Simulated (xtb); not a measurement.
**GeO (SMILES [O]=[Ge]): levels of theory compared**

We compute a comparison of 4 runs (GFN-FF, GFN0-xTB, GFN1-xTB, GFN2-xTB) of GeO. 

The results are computed with xtb 6.7.1.

1 further run of the same task is left out (it didn't finish).

**What is known from experiment.**

Germanium monoxide is a closed-shell diatomic with ten valence electrons, isovalent with CO and SiO, and it has a short, strong and polar multiple bond.

The equilibrium Ge–O distance in the X ¹Σ⁺ ground state, compiled from spectroscopy, is 1.625 Å [2]. Two other reference works give 1.651 Å [3] and 1.650 Å [4] for the gaseous molecule. These are old values, too long by about 0.03 Å, and the shorter distance is the one to set beside a computed equilibrium geometry.

The harmonic wavenumber ωₑ of the ground state is 986.49 cm⁻¹, also a compiled spectroscopic value [2]. The observed stretching fundamental of ⁷⁴Ge¹⁶O in an inert gas matrix is 973 cm⁻¹ [5]. The two are different quantities: anharmonicity lowers the fundamental by roughly 9 cm⁻¹, and the matrix can shift it further. A harmonic calculation therefore belongs beside ωₑ.

For the strength of the bond, reference works give 669 kJ/mol [6] and, in an older compilation, a dissociation energy of 6.89 eV [7]; on a common scale they differ by about 4 kJ/mol. Both are somewhat higher than the later accepted value of roughly 660 kJ/mol. The polarity of the bond appears in a total dipole moment of 3.282 D for the gaseous molecule [1].

The compiled standard entropy of the gas, 219.91 J/(mol K) [8], is an old value, lower than later tables by about 4 J/(mol K).

Sources

[1] a printed reference work, on electric dipole moments of small molecules
[2] a printed reference work, on spectroscopic constants of ground-state diatomic molecules
[3] a printed reference work, on bond energies and lengths of gaseous monoxides
[4] a printed reference work, on bond properties of heteronuclear diatomic molecules
[5] a printed reference work, on vibrational frequencies of diatomic molecules and radicals
[6] a printed reference work, on melting points, boiling points and bond dissociation energies
[7] a printed reference work, on electron affinities and diatomic molecule dissociation energies
[8] a printed reference work, on germanium electrode potentials and thermodynamic data

The runs below aren't set against these values.

## (1) Starting point

GeO has 2 atoms, charge 0, and is taken as a singlet. SMILES: `[O]=[Ge]`. The shape comes from GFN2-xTB, which is rough for such elements, and wasn't checked as a minimum.

Bond lengths: O1–Ge2 1.576 Å.

## (2) Energy and forces at GFN-FF (run 1)

The input, xcontrol:

```
$chrg 0
$spin 0
$end
```

The input, mol.coord:

```
$coord
      0.000000000000      0.000000000000      0.000000000000  o
      0.000000000000      0.000000000000      2.979134338211  ge
$end
```

Command:

```bash
$ xtb -I xcontrol --grad --gff -- mol.coord > run.log 2> xtb.err
```

Log:

```text
* xtb version 6.7.1
[...]
         ::                     SUMMARY                     ::
         :::::::::::::::::::::::::::::::::::::::::::::::::::::
         :: total energy              -0.211480880603 Eh    ::
         :: gradient norm              0.046570423960 Eh/a0 ::
         ::.................................................::
         :: bond energy               -0.147170466550 Eh    ::
         :: angle energy               0.000000000000 Eh    ::
         :: torsion energy             0.000000000000 Eh    ::
         :: repulsion energy           0.019889530420 Eh    ::
         :: electrostat energy        -0.083854963879 Eh    ::
         :: dispersion energy         -0.000344980593 Eh    ::
         :: HB energy                  0.000000000000 Eh    ::
         :: XB energy                  0.000000000000 Eh    ::
         :: bonded atm energy          0.000000000000 Eh    ::
         :: external energy            0.000000000000 Eh    ::
         :: add. restraining           0.000000000000 Eh    ::
         :: total charge               0.000000000000 e     ::
[...]
molecular dipole:
                 x           y           z       tot (Debye)
 q only:        0.000       0.000       1.318       3.350
           -------------------------------------------------
          | TOTAL ENERGY               -0.211480880603 Eh   |
          | GRADIENT NORM               0.046570423960 Eh/α |
           -------------------------------------------------
########################################################################
[WARNING] Runtime exception occurred
-1- gfnff_setup: Could not read topology file.
########################################################################
[...]
```

Standard error:

```text
normal termination of xtb
```

Run time: 0.014 s. Hardware: 1 thread of Arm Neoverse V1, shared host.

## (3) Energy and gradient at GFN0-xTB (run 2)

The input, input.inp:

```
$chrg 0
$spin 0
$end
```

The input, mol.xyz:

```xyz
2
start
O      0.00000000     0.00000000     0.00000000
Ge     0.00000000     0.00000000     1.57649000
```

Command:

```bash
$ xtb mol.xyz --grad --gfn 0 --input input.inp > xtb.out 2> xtb.err
```

Log:

```text
* xtb version 6.7.1
[...]
          :  # basis functions                  14          :
[...]
          :  # electrons                        10          :
[...]
 Zeroth order Hamiltonian       ...        0 min,  0.000 sec ( 25.092%)
[...]
         ::                     SUMMARY                     ::
         :::::::::::::::::::::::::::::::::::::::::::::::::::::
         :: total energy              -5.251522219122 Eh    ::
         :: gradient norm              0.010351807392 Eh/a0 ::
         :: HOMO-LUMO gap              4.045329130820 eV    ::
         ::.................................................::
         :: H0 energy                 -5.154623292584 Eh    ::
         :: repulsion energy           0.022996816886 Eh    ::
         :: electrostat energy        -0.119706655016 Eh    ::
         :: -> Gsolv                   0.000000000000 Eh    ::
         ::    -> Gsasa                0.000000000000 Eh    ::
         ::    -> Gshift               0.000000000000 Eh    ::
         :: dispersion energy         -0.000189088407 Eh    ::
         :: short-range corr.          0.000000000000 Eh    ::
         :: add. restraining           0.000000000000 Eh    ::
         :: total charge               0.000000000000 e     ::
         :::::::::::::::::::::::::::::::::::::::::::::::::::::
[...]
         5        2.0000           -0.4332210             -11.7885 (HOMO)
         6                         -0.2845579              -7.7432 (LUMO)
[...]
     #   Z          covCN         q      C6AA      α(0)
     1   8          0.785    -0.614    26.404     6.894
     2  32          0.785     0.614   296.386    36.354
[...]
     #   Z sym  total        # sym  WBO       # sym  WBO       # sym  WBO
 ---------------------------------------------------------------------------
     1   8      2.188 --     2      2.188
     2  32      2.188 --     1      2.188
 ---------------------------------------------------------------------------
[...]
          | TOTAL ENERGY               -5.251522219122 Eh   |
          | GRADIENT NORM               0.010351807392 Eh/α |
          | HOMO-LUMO GAP               4.045329130820 eV   |
           -------------------------------------------------
[...]
```

Standard error:

```text
normal termination of xtb
```

Wall time 0.022 s (1 thread of Arm Neoverse V1, shared host).

## (4) Energy and forces at GFN1-xTB (run 3)

The input, geom.xyz:

```xyz
2
GeO
O      0.00000000     0.00000000     0.00000000
Ge     0.00000000     0.00000000     1.57649000
```

Command:

```bash
$ xtb geom.xyz --grad --json --gfn 1 | tee xtb.out
```

Log:

```text
* xtb version 6.7.1
[...]
          :  # basis functions                  14          :
[...]
          :  # electrons                        10          :
[...]
          :  Hamiltonian                  GFN1-xTB          :
[...]
          :  net charge                          0          :
          :  unpaired electrons                  0          :
[...]
   *** convergence criteria satisfied after 9 iterations ***
[...]
         ::                     SUMMARY                     ::
         :::::::::::::::::::::::::::::::::::::::::::::::::::::
         :: total energy              -6.332863925479 Eh    ::
         :: gradient norm              0.038992416585 Eh/a0 ::
         :: HOMO-LUMO gap              3.724088342616 eV    ::
         ::.................................................::
         :: SCC energy                -6.359542531487 Eh    ::
         :: -> electrostatic           0.058782162828 Eh    ::
         :: repulsion energy           0.026898519410 Eh    ::
         :: dispersion energy         -0.000219913401 Eh    ::
         :: halogen bond corr.         0.000000000000 Eh    ::
         :: add. restraining           0.000000000000 Eh    ::
         :: total charge              -0.000000000000 e     ::
         :::::::::::::::::::::::::::::::::::::::::::::::::::::
[...]
         5        2.0000           -0.4132455             -11.2450 (HOMO)
         6                         -0.2763878              -7.5209 (LUMO)
[...]
     #   Z sym  total        # sym  WBO       # sym  WBO       # sym  WBO
 ---------------------------------------------------------------------------
     1   8      2.271 --     2      2.271
     2  32      2.271 --     1      2.271
 ---------------------------------------------------------------------------
[...]
          | TOTAL ENERGY               -6.332863925479 Eh   |
          | GRADIENT NORM               0.038992416585 Eh/α |
          | HOMO-LUMO GAP               3.724088342616 eV   |
           -------------------------------------------------
[...]
```

Standard error:

```text
normal termination of xtb
```

Wall time 0.018 s (1 thread of Arm Neoverse V1, shared host).

## (5) Energy and forces at GFN2-xTB (run 4)

The input, struc.tmol:

```
$coord
      0.000000000000      0.000000000000      0.000000000000  o
      0.000000000000      0.000000000000      2.979134338211  ge
$end
```

Command:

```bash
$ xtb --grad --json --gfn 2 -P 1 -- struc.tmol > run.log
```

Log:

```text
* xtb version 6.7.1
[...]
          :  # basis functions                  14          :
[...]
          :  # electrons                        10          :
[...]
          :  Hamiltonian                  GFN2-xTB          :
[...]
          :  net charge                          0          :
          :  unpaired electrons                  0          :
[...]
   *** convergence criteria satisfied after 12 iterations ***
[...]
         ::                     SUMMARY                     ::
         :::::::::::::::::::::::::::::::::::::::::::::::::::::
         :: total energy              -6.046994158586 Eh    ::
         :: gradient norm              0.000865646200 Eh/a0 ::
         :: HOMO-LUMO gap              4.778304888593 eV    ::
         ::.................................................::
         :: SCC energy                -6.066005723238 Eh    ::
         :: -> isotropic ES            0.008428509787 Eh    ::
         :: -> anisotropic ES          0.008011989868 Eh    ::
         :: -> anisotropic XC         -0.000594476135 Eh    ::
         :: -> dispersion             -0.000523905089 Eh    ::
         :: repulsion energy           0.019011564652 Eh    ::
         :: add. restraining           0.000000000000 Eh    ::
         :: total charge              -0.000000000000 e     ::
         :::::::::::::::::::::::::::::::::::::::::::::::::::::
[...]
         5        2.0000           -0.4294639             -11.6863 (HOMO)
         6                         -0.2538644              -6.9080 (LUMO)
[...]
     #   Z          covCN         q      C6AA      α(0)
     1   8          0.785    -0.399    21.688     6.242
     2  32          0.785     0.399   277.474    35.641
[...]
     #   Z sym  total        # sym  WBO       # sym  WBO       # sym  WBO
 ---------------------------------------------------------------------------
     1   8      2.433 --     2      2.433
     2  32      2.433 --     1      2.433
 ---------------------------------------------------------------------------
[...]
molecular dipole:
                 x           y           z       tot (Debye)
 q only:        0.000       0.000       1.188
   full:        0.000       0.000       1.796       4.564
molecular quadrupole (traceless):
[...]
          | TOTAL ENERGY               -6.046994158586 Eh   |
          | GRADIENT NORM               0.000865646200 Eh/α |
          | HOMO-LUMO GAP               4.778304888593 eV   |
           -------------------------------------------------
[...]
```

Standard error:

```text
normal termination of xtb
```

It took 0.022 s on 1 thread of Arm Neoverse V1, shared host.

## (6) Overview of the runs

| run | level | energy (Eh) | dipole moment (D) | dispersion energy (kJ/mol) | largest force (eV/Å) | wall time |
| --- | --- | --- | --- | --- | --- | --- |
| 1 | GFN-FF | -0.211481 | 3.35 | -0.91 | 1.693 | 0.014 s |
| 2 | GFN0-xTB | -5.251522 | 4.55 | -0.50 | 0.376 | 0.022 s |
| 3 | GFN1-xTB | -6.332864 | 3.91 | -0.58 | 1.418 | 0.018 s |
| 4 | GFN2-xTB | -6.046994 | 4.56 | -1.38 | 0.031 | 0.022 s |

## (7) Outcome

```
                             quantity         value
                  run 4: total energy   -6.04699 Eh
                 run 4: dipole moment        4.56 D
                   run 4: HOMO energy     -11.69 eV
                   run 4: LUMO energy      -6.91 eV
                 run 4: HOMO–LUMO gap       4.78 eV
             run 4: dispersion energy  -1.38 kJ/mol
      run 4: largest force on an atom    0.031 eV/Å
run 4: mean polarisability (D4 model)    41.9 bohr³
```

**Reading.** The dipole moment (its size) runs from 3.35 D (GFN-FF) to 4.56 D (GFN2-xTB). Over runs 2, 3, 4 the HOMO–LUMO gap runs from 3.72 eV (GFN1-xTB) to 4.78 eV (GFN2-xTB). Force-field and semi-empirical energies have zeros of their own, so their totals don't compare. All runs together took 0.076 s, the longest 0.022 s.
